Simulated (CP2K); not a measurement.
# Cl2 (chlorine): GFN1-xTB

What is the energy change on altering one bond length of Cl2 (chlorine) at GFN1-xTB? 

The calculation is run with CP2K 2026.2.

2 further runs of the same task are left out: 2 that didn't finish.

**Experimental background.**

Molecular chlorine, $\mathrm{Cl_2}$: measured properties

Chlorine is a diatomic gas under ordinary conditions. The values below are compiled ones from reference works and describe the gaseous molecule.

Spectroscopy gives an equilibrium bond length of $0.1989\ \mathrm{nm}$ [7]. Another compilation has $1.99\ \text{Å}$ [2], and an old value from band spectra is $1.98\ \text{Å}$ [8]. The harmonic constant of the stretching vibration is listed as $559.7\ \mathrm{cm^{-1}}$ [2]. An older spectroscopic value of $564.9\ \mathrm{cm^{-1}}$ [7] is doubtful, since it lies above the usual harmonic constant of about $560\ \mathrm{cm^{-1}}$, and the observed fundamental is lower still.

The spectroscopic dissociation energy $D_0$ is $2.481\ \mathrm{eV}$ [7]. The bond dissociation energy at $298\ \mathrm{K}$, from thermochemical data, is $58.2\ \mathrm{kcal/mol}$ [5], or about $2.5\ \mathrm{eV}$; the same figure is also tabulated simply as the bond energy [6]. The value at $298\ \mathrm{K}$ is expected to exceed $D_0$ by about $0.04\ \mathrm{eV}$, because it includes the thermal enthalpy of the atoms and the molecule. A static calculation without spin-orbit coupling should give a well deeper than $D_0$ by roughly $0.1\ \mathrm{eV}$, about one third of it from zero-point energy and the rest from the spin-orbit lowering of the two free atoms.

The first ionization energy is given as $11.48 \pm 0.01\ \mathrm{eV}$ [1] and as $11.50\ \mathrm{eV}$ [2]. For the electron affinity there are two older values, $2.44\ \mathrm{eV}$ [13] and $2.5\ \mathrm{eV}$ [12]. Both are close to the accepted adiabatic affinity of about $2.4\ \mathrm{eV}$; the vertical affinity is much smaller, as the bond lengthens considerably in the anion.

The mean polarizability volume is $4.50\ \text{Å}^3$ from molar refraction [11]. Other compiled values are $4.6 \times 10^{-30}\ \mathrm{m^3}$ [10] and an older $46.1 \times 10^{-25}\ \mathrm{cm^3}$ [9], which agree with each other at about $4.6\ \text{Å}^3$.

The molar heat capacity of the gas at constant pressure is $34.13\ \mathrm{J\,K^{-1}\,mol^{-1}}$ at $288.15\ \mathrm{K}$ and $1\ \mathrm{atm}$ [4]. At constant volume it is $6.01\ \mathrm{cal\,K^{-1}\,mol^{-1}}$ at room temperature [3], slightly below the usual value of roughly $6.1$ in the same unit.

Sources

[1] a printed reference work, on ionization potentials of molecular species
[2] a printed reference work, on atomic polarizabilities and spectroscopic constants of diatomic molecules
[3] a printed reference work, on kinetic theory and specific heats of gases
[4] a printed reference work, on heat capacities of gases and energy equipartition
[5] a printed reference work, on bond dissociation energies of gaseous molecules
[6] a printed reference work, on lone pairs, electronegativity and diatomic bond energies
[7] a printed reference work, on molecular spectroscopy data for small molecules
[8] a printed reference work, on interatomic potentials and constants of diatomic molecules
[9] a printed reference work, on high-pressure gas chromatography with supercritical mobile phases
[10] a printed reference work, on induced dipole interactions and molecular polarizabilities
[11] a printed reference work, on dipole moments and polarizabilities of small molecules
[12] a printed reference work, on ionization and excitation processes in gas plasmas
[13] a printed reference work, on molecular dipole moments, polarizabilities and electron affinities

The runs below aren't set against these values.

### 1 The structure to begin with

Cl2 has 2 atoms, charge 0, and is taken as a singlet. As SMILES, `ClCl`. The coordinates come from a PBE0-D4/def2-TZVP relaxation.

Bond lengths: Cl1–Cl2 1.982 Å.

### 2 A single-point energy at GFN1-xTB

The input, mol.inp:

```
&GLOBAL
  PROJECT mol
  RUN_TYPE ENERGY
  PRINT_LEVEL MEDIUM
&END GLOBAL

&FORCE_EVAL
  METHOD QS
  &DFT
    &QS
      METHOD XTB
      EPS_DEFAULT 1.0E-10
      &XTB
        GFN_TYPE 1
        CHECK_ATOMIC_CHARGES F
      &END XTB
    &END QS
    &POISSON
      PERIODIC NONE
      POISSON_SOLVER ANALYTIC
    &END POISSON
    &SCF
      SCF_GUESS ATOMIC
      EPS_SCF 1.0E-06
      MAX_SCF 80
      ADDED_MOS 2
      &DIAGONALIZATION
        ALGORITHM STANDARD
      &END DIAGONALIZATION
      &MIXING
        METHOD BROYDEN_MIXING
        ALPHA 0.2
        NBUFFER 8
      &END MIXING
      &SMEAR ON
        METHOD FERMI_DIRAC
        ELECTRONIC_TEMPERATURE [K] 300
      &END SMEAR
    &END SCF
    &PRINT
      &MOMENTS
        PERIODIC F
        REFERENCE COM
        MAX_MOMENT 1
      &END MOMENTS
      &MO ON
        ENERGIES T
        OCCUPATION_NUMBERS T
        NDIGITS 6
        &EACH
          QS_SCF 0
        &END EACH
        ADD_LAST NUMERIC
      &END MO
      &HIRSHFELD OFF
      &END HIRSHFELD
    &END PRINT
  &END DFT
  &SUBSYS
    &CELL
      ABC 13.7 12.6 12.9
      PERIODIC NONE
    &END CELL
    &COORD
      Cl     0.845690    -0.281600     0.433600
      Cl    -0.845690     0.281600    -0.433600
    &END COORD
    &TOPOLOGY
      &CENTER_COORDINATES
      &END CENTER_COORDINATES
    &END TOPOLOGY
  &END SUBSYS
&END FORCE_EVAL
```

Launch:

```bash
$ OMP_NUM_THREADS=1 cp2k.psmp -i mol.inp > mol.out 2>&1
```

Standard output:

```text
CP2K| version string:                                       CP2K version 2026.2
[...]
 GLOBAL| Method name                                                        CP2K
[...]
 GLOBAL| Run type                                                         ENERGY
[...]
                             - Atoms:                                          2
[...]
                             - Spherical basis functions:                     18
[...]
 Number of electrons:                                                         14
[...]
     1 NoMix/Diag. 0.20E+00    0.0     0.00007922        -8.4739981649 -8.47E+00
[...]
     5 Broy./Diag. 0.20E+00    0.0     0.00000055        -8.4739981276  8.89E-09
  *** SCF run converged in     5 steps ***
[...]
  Fermi energy:                                                -0.33032299368316
[...]
 TB_DIPOLE| Moment [Debye]          0.00000000      -0.00000000       0.00000000
 TB_DIPOLE| Derivative [a.u.]       0.00000000       0.00000000       0.00000000
[...]
 ENERGY| Total FORCE_EVAL ( QS ) energy [hartree]             -8.473998127583577
[...]
```

Run time: 0.24 s. Hardware: 1 thread of Arm Neoverse V2, shared host.

### 3 The distorted shape at the same level

The input, molecule.inp:

```
&GLOBAL
 PROJECT molecule
 RUN_TYPE ENERGY
 PRINT_LEVEL MEDIUM
&END GLOBAL

&FORCE_EVAL
 METHOD QS
 &DFT
  CHARGE 0
  MULTIPLICITY 1
  ! Quickstep
  &QS
   METHOD XTB
   EPS_DEFAULT 1.0E-10
   &XTB
    GFN_TYPE 1
    CHECK_ATOMIC_CHARGES F
   &END XTB
  &END QS
  ! no periodic images
  &POISSON
   PERIODIC NONE
   POISSON_SOLVER ANALYTIC
  &END POISSON
  &SCF
   SCF_GUESS ATOMIC
   EPS_SCF 1.0E-06
   MAX_SCF 80
   ADDED_MOS 2
   &DIAGONALIZATION
    ALGORITHM STANDARD
   &END DIAGONALIZATION
   &MIXING
    METHOD BROYDEN_MIXING
    ALPHA 0.2
    NBUFFER 8
   &END MIXING
   &SMEAR ON
    METHOD FERMI_DIRAC
    ELECTRONIC_TEMPERATURE [K] 300
   &END SMEAR
  &END SCF
  ! extra output
  &PRINT
   &MOMENTS
    PERIODIC F
    REFERENCE COM
    MAX_MOMENT 1
   &END MOMENTS
   &MO ON
    ENERGIES T
    OCCUPATION_NUMBERS T
    NDIGITS 6
    &EACH
     QS_SCF 0
    &END EACH
    ADD_LAST NUMERIC
   &END MO
   &HIRSHFELD OFF
   &END HIRSHFELD
  &END PRINT
 &END DFT
 &SUBSYS
  ! box in angstrom
  &CELL
   ABC [angstrom] 13.9 12.6 13
   PERIODIC NONE
  &END CELL
  &COORD
   Cl     1.099410    -0.366084     0.563687
   Cl    -0.845690     0.281600    -0.433600
  &END COORD
  &TOPOLOGY
   &CENTER_COORDINATES
   &END CENTER_COORDINATES
  &END TOPOLOGY
 &END SUBSYS
&END FORCE_EVAL
```

Launch:

```bash
$ OMP_NUM_THREADS=1 cp2k.psmp -i molecule.inp -o molecule.out
```

Standard output:

```text
CP2K| version string:                                       CP2K version 2026.2
[...]
 GLOBAL| Method name                                                        CP2K
[...]
 GLOBAL| Run type                                                         ENERGY
[...]
                             - Atoms:                                          2
[...]
                             - Spherical basis functions:                     18
[...]
 Number of electrons:                                                         14
[...]
     1 NoMix/Diag. 0.20E+00    0.0     0.00002785        -8.4559672005 -8.46E+00
[...]
     4 Broy./Diag. 0.20E+00    0.0     0.00000072        -8.4559671965  1.30E-08
  *** SCF run converged in     4 steps ***
[...]
  Fermi energy:                                                -0.40144591349259
[...]
 TB_DIPOLE| Moment [Debye]          0.00000000       0.00000000       0.00000000
 TB_DIPOLE| Derivative [a.u.]       0.00000000       0.00000000       0.00000000
[...]
 ENERGY| Total FORCE_EVAL ( QS ) energy [hartree]             -8.455967196468249
[...]
```

Run time: 0.24 s. Hardware: 1 thread of Arm Neoverse V2, shared host.

### 4 Summary of results

Level: GFN1-xTB.

| quantity | value |
| --- | --- |
| first shape: total energy | -8.47400 Eh |
| first shape: dipole moment (from atomic charges alone) | 0.00 D |
| first shape: HOMO energy | -11.74 eV |
| first shape: LUMO energy | -8.07 eV |
| first shape: HOMO–LUMO gap | 3.66 eV |
| first shape: dispersion energy | -0.94 kJ/mol |
| distorted shape: total energy | -8.45597 Eh |
| distorted shape: dipole moment (from atomic charges alone) | 0.00 D |
| distorted shape: HOMO energy | -12.30 eV |
| distorted shape: LUMO energy | -10.01 eV |
| distorted shape: HOMO–LUMO gap | 2.29 eV |
| distorted shape: dispersion energy | -0.94 kJ/mol |
| energy change with the Cl1–Cl2 bond stretched from 1.982 to 2.280 Å | 0.491 eV |

In words: With the Cl1–Cl2 bond stretched from 1.982 to 2.280 Å the energy rises by 0.49 eV (47.3 kJ/mol). The first shape isn't relaxed at this level, so the change isn't measured from a minimum.
